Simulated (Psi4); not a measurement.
# SiH2 (SMILES [SiH2]) at HF/aug-cc-pVTZ

What is the vertical ionisation energy of SiH2 at HF/aug-cc-pVTZ? 

The calculation is run with Psi4 1.11.

1 further run of the same task is left out (set aside as unsound or not needed).

**Experimental background.**

Silylene is a bent molecule with a singlet ground state, in which silicon keeps a lone pair of largely s character and binds the two hydrogens mainly through its p orbitals, so that the H–Si–H angle lies close to a right angle. Reference works give this angle as 92.5° [1] and, for the effective r₀ structure, 92.1° [4]; the Si–H bond length is given as 0.1516 nm [1].

The compiled rotational constants of the ground vibrational level are A₀ = 8.096 cm⁻¹, B₀ = 7.021 cm⁻¹ and C₀ = 3.700 cm⁻¹ [4]. Zero-point motion lowers them slightly, by roughly 2% or less, from the constants of the static equilibrium geometry.

The lone pair also governs the lowest singlet excitation, Ã ¹B₁ ← X̃¹A₁, which promotes one of its electrons into the empty out-of-plane p orbital. Laser-induced fluorescence in silane or disilane plasmas uses excitation at 580 nm [5]. This wavelength pumps a single vibronic band, and is neither an absorption maximum nor a vertical excitation energy.

For the energy of forming the molecule from the elements, a reference work gives an enthalpy of 273 ± 2 kJ/mol for the singlet at 298 K [3]. Older compiled values are lower: kinetic work is quoted at 243, 248, 254 ± 5 and 256 ± 5 kJ/mol [1], and another compilation gives 245.2 ± 15 kJ/mol at 298 K [2]. Later work supports a value near 273 kJ/mol, which is therefore the one to set beside a calculation. The comparison requires the singlet state, since the triplet lies well above it. As compiled figures, these values suit a general check of structure and energetics better than a fine test of method.

Sources

[1] a printed reference work, on structures and heats of formation of silylenes
[2] a printed reference work, on heats of formation of free radicals
[3] a printed reference work, on enthalpies of formation of free radicals
[4] a printed reference work, on rotational constants and geometry of small molecules
[5] a printed reference work, on laser-induced fluorescence detection of plasma species

This is context; the session makes no direct comparison.

**1. The structure to begin with**

SiH2: 3 atoms, total charge 0, spin state singlet. SMILES: `[SiH2]`. Geometry: relaxed at PBE0-D4/def2-TZVP.

Bond lengths: Si1–H2 1.525 Å, Si1–H3 1.525 Å. Angles: H2–Si1–H3 91.2°.

**2. Energy and forces at HF/aug-cc-pVTZ**

Input file run.py:

```python
import numpy as np
from ase.calculators.psi4 import Psi4
from ase import Atoms

mol = Atoms(['Si', 'H', 'H'], positions=[
    [-0.491200, 0.468600, -0.213600],
    [0.840300, 0.578600, 0.522500],
    [-0.349100, -1.047200, -0.308900],
])
calc = Psi4(atoms=mol, method='hf', basis='aug-cc-pVTZ', memory='2200MB', num_threads=1, charge=0, multiplicity=1, label='psi4-calc', reference='rhf')
calc.psi4.set_options({'puream': True, 'e_convergence': 1e-09, 'd_convergence': 1e-08, 'scf_type': 'pk'})
mol.calc = calc

forces = mol.get_forces()
print(f'energy: {mol.get_potential_energy():.6f} eV')
print('forces / eV A^-1')
print(np.round(forces, 5))
```

Command:

```
$ python run.py
```

psi4-calc.dat:

```text
[...]
  Running in c1 symmetry.
[...]
  Nuclear repulsion =    9.956246036569164
[...]
  Multiplicity = 1
[...]
  Nalpha       = 8
  Nbeta        = 8
[...]
    Number of basis functions: 96
[...]
   @RHF iter   1:  -290.02021880451770   -5.78682e-01   1.27577e-03 ADIIS/DIIS
[...]
   @RHF iter   9:  -290.03046252141394   -3.12639e-12   1.99688e-09 DIIS
[...]
    Orbital Energies [Eh]
    ---------------------
    Doubly Occupied:
       1A    -68.803079     2A     -6.148076     3A     -4.250888
       4A     -4.249433     5A     -4.248811     6A     -0.673926
       7A     -0.456025     8A     -0.339776
[...]
  @RHF Final Energy:  -290.03046252141394
   => Energetics <=
    Nuclear Repulsion Energy =              9.9562460365691638
    One-Electron Energy =                -421.6333878963009738
    Two-Electron Energy =                 121.6466793383178526
    Total Energy =                       -290.0304625214139378
[...]
 Multipole Moments:
 ------------------------------------------------------------------------------------
     Multipole            Electronic (a.u.)      Nuclear  (a.u.)        Total (a.u.)
 ------------------------------------------------------------------------------------
 L = 1.  Multiply by 2.5417464519 to convert [e a0] to [Debye]
 Dipole X            :         -1.2208067            1.2875349            0.0667281
 Dipole Y            :          1.1646684           -1.2282957           -0.0636273
 Dipole Z            :         -0.5308685            0.5598889            0.0290204
 Magnitude           :                                                    0.0966605
[...]
  -Total Gradient:
     Atom            X                  Y                   Z
    ------   -----------------  -----------------  -----------------
       1       -0.005956484867     0.005690284935    -0.002589303615
       2        0.003330015824    -0.002359433790     0.001541098120
       3        0.002626469043    -0.003330851145     0.001048205495
[...]
```

The script printed:

```text
energy: -7892.130874 eV
forces / eV A^-1
[[ 0.30629 -0.29261  0.13315]
 [-0.17124  0.12133 -0.07925]
 [-0.13506  0.17128 -0.0539 ]]
```

It took 9.3 s on 1 thread of Intel Xeon 6975P-C (Granite Rapids), shared host; peak memory 0.58 GiB.

**3. The doublet cation, same level**

Input file job.json:

```json
{
 "schema_name": "qcschema_input",
 "schema_version": 1,
 "molecule": {
  "schema_name": "qcschema_molecule",
  "schema_version": 2,
  "symbols": ["Si", "H", "H"],
  "geometry": [-0.92823347, 0.88552566, -0.4036455, 1.58793686, 1.09339554, 0.9873819, -0.65970339, -1.9789212, -0.5837364],
  "molecular_charge": 1,
  "molecular_multiplicity": 2,
  "fix_symmetry": "c1"
 },
 "driver": "gradient",
 "model": {
  "method": "hf",
  "basis": "aug-cc-pVTZ"
 },
 "keywords": {
  "reference": "uhf",
  "puream": true,
  "e_convergence": 1e-09,
  "d_convergence": 1e-08,
  "scf_type": "pk",
  "maxiter": 100
 }
}
```

Command:

```
$ psi4 --qcschema job.json -n 1 --memory 2200MB
```

stdout:

```text
[...]
  Running in c1 symmetry.
[...]
  Nuclear repulsion =    9.956246047361175
[...]
  Multiplicity = 2
[...]
  Nalpha       = 8
  Nbeta        = 7
[...]
    Number of basis functions: 96
[...]
   @UHF iter   1:  -289.68032167727256   -2.38785e-01   1.88000e-03 ADIIS/DIIS
[...]
   @UHF iter  11:  -289.72123286709387   -2.98428e-11   8.53324e-09 DIIS
[...]
   @S^2 Observed:                7.609245087E-01
[...]
    Orbital Energies [Eh]
    ---------------------
    Alpha Occupied:
       1A    -69.153207     2A     -6.494669     3A     -4.602407
       4A     -4.595685     5A     -4.592332     6A     -0.984982
       7A     -0.743853     8A     -0.702172
    Alpha Virtual:
       9A     -0.263329    10A     -0.130269    11A     -0.110540
      12A     -0.074491    13A     -0.068028    14A     -0.065174
      15A     -0.060789    16A     -0.041928    17A     -0.039803
      18A     -0.033407    19A     -0.025237    20A     -0.010245
      21A      0.076516    22A      0.086997    23A      0.089966
      24A      0.095958    25A      0.109559    26A      0.131506
[...]
  @UHF Final Energy:  -289.72123286709387
   => Energetics <=
    Nuclear Repulsion Energy =              9.9562460473611747
    One-Electron Energy =                -416.4634216264671522
    Two-Electron Energy =                 116.7859427120121438
    Total Energy =                       -289.7212328670938177
  UHF NO Occupations:
  HONO-2 :    6  A 1.9980788
  HONO-1 :    7  A 1.9964606
[...]
 Multipole Moments:
 ------------------------------------------------------------------------------------
     Multipole            Electronic (a.u.)      Nuclear  (a.u.)        Total (a.u.)
 ------------------------------------------------------------------------------------
 L = 1.  Multiply by 2.5417464519 to convert [e a0] to [Debye]
 Dipole X            :         -1.5152553            1.3986185           -0.1166369
 Dipole Y            :          1.3373695           -1.2344223            0.1029473
 Dipole Z            :          0.0000000            0.0000000            0.0000000
 Magnitude           :                                                    0.1555709
[...]
  -Total Gradient:
     Atom            X                  Y                   Z
    ------   -----------------  -----------------  -----------------
       1       -0.042921475894     0.037890405689     0.000000000000
       2        0.015453164365    -0.025747776953    -0.000000000000
       3        0.027468311529    -0.012142628736     0.000000000000
[...]
```

The result, in JSON:

```text
{
 "driver": "gradient",
 "model": {
  "method": "hf",
  "basis": "aug-cc-pVTZ"
 },
 "success": true,
 "return_result": [-0.04292147589443113, 0.03789040568859564, 1.3563334600500523e-16, 0.015453164364833488, -0.02574777695261657, -2.080522530847951e-16, 0.027468311529479206, -0.012142628735931638, 7.24189070769689e-17],
 "properties": {
  "calcinfo_nbasis": 96,
  "calcinfo_nmo": 96,
  "calcinfo_nalpha": 8,
  "calcinfo_nbeta": 7,
  "calcinfo_natom": 3,
  "nuclear_repulsion_energy": 9.956246047361175,
  "return_energy": -289.7212328670939,
  "return_gradient": [-0.04292147589443113, 0.03789040568859564, 1.3563334600500523e-16, 0.015453164364833488, -0.02574777695261657, -2.080522530847951e-16, 0.027468311529479206, -0.012142628735931638, 7.24189070769689e-17],
  "scf_one_electron_energy": -416.46342162646715,
  "scf_two_electron_energy": 116.78594271201214,
  "scf_dipole_moment": [-0.11663685227933485, 0.10294726184775427, 5.338053533402833e-16],
  "scf_total_energy": -289.7212328670939,
  "scf_total_gradient": [-0.04292147589443113, 0.03789040568859564, 1.3563334600500523e-16, 0.015453164364833488, -0.02574777695261657, -2.080522530847951e-16, 0.027468311529479206, -0.012142628735931638, 7.24189070769689e-17],
  "scf_iterations": 11
 }
}
```

Run time: 9.9 s. Hardware: 1 thread of Intel Xeon 6975P-C (Granite Rapids), shared host; peak memory 0.54 GiB.

**4. Summary of results**

At HF/aug-cc-pVTZ:

```
                                          quantity          value
                        singlet SiH2: total energy  -290.03046 Eh
                       singlet SiH2: dipole moment         0.25 D
                         singlet SiH2: HOMO energy       -9.25 eV
                         singlet SiH2: LUMO energy       -0.08 eV
                       singlet SiH2: HOMO–LUMO gap        9.16 eV
            singlet SiH2: largest force on an atom     0.444 eV/Å
                      doublet cation: total energy  -289.72123 Eh
doublet cation: HOMO energy (highest over α and β)      -19.11 eV
 doublet cation: LUMO energy (lowest over α and β)       -7.72 eV
                              doublet cation: ⟨S²⟩          0.761
          doublet cation: largest force on an atom     2.944 eV/Å
vertical ionisation energy (to the doublet cation)       8.415 eV
```

Removing an electron at fixed nuclei costs 8.41 eV (194 kcal/mol). The largest force (singlet SiH2) is 0.44 eV/Å: the shape isn't a stationary point for this species at this level. The negative HOMO energy of the first species, 9.25 eV, lies 0.83 eV above that difference.
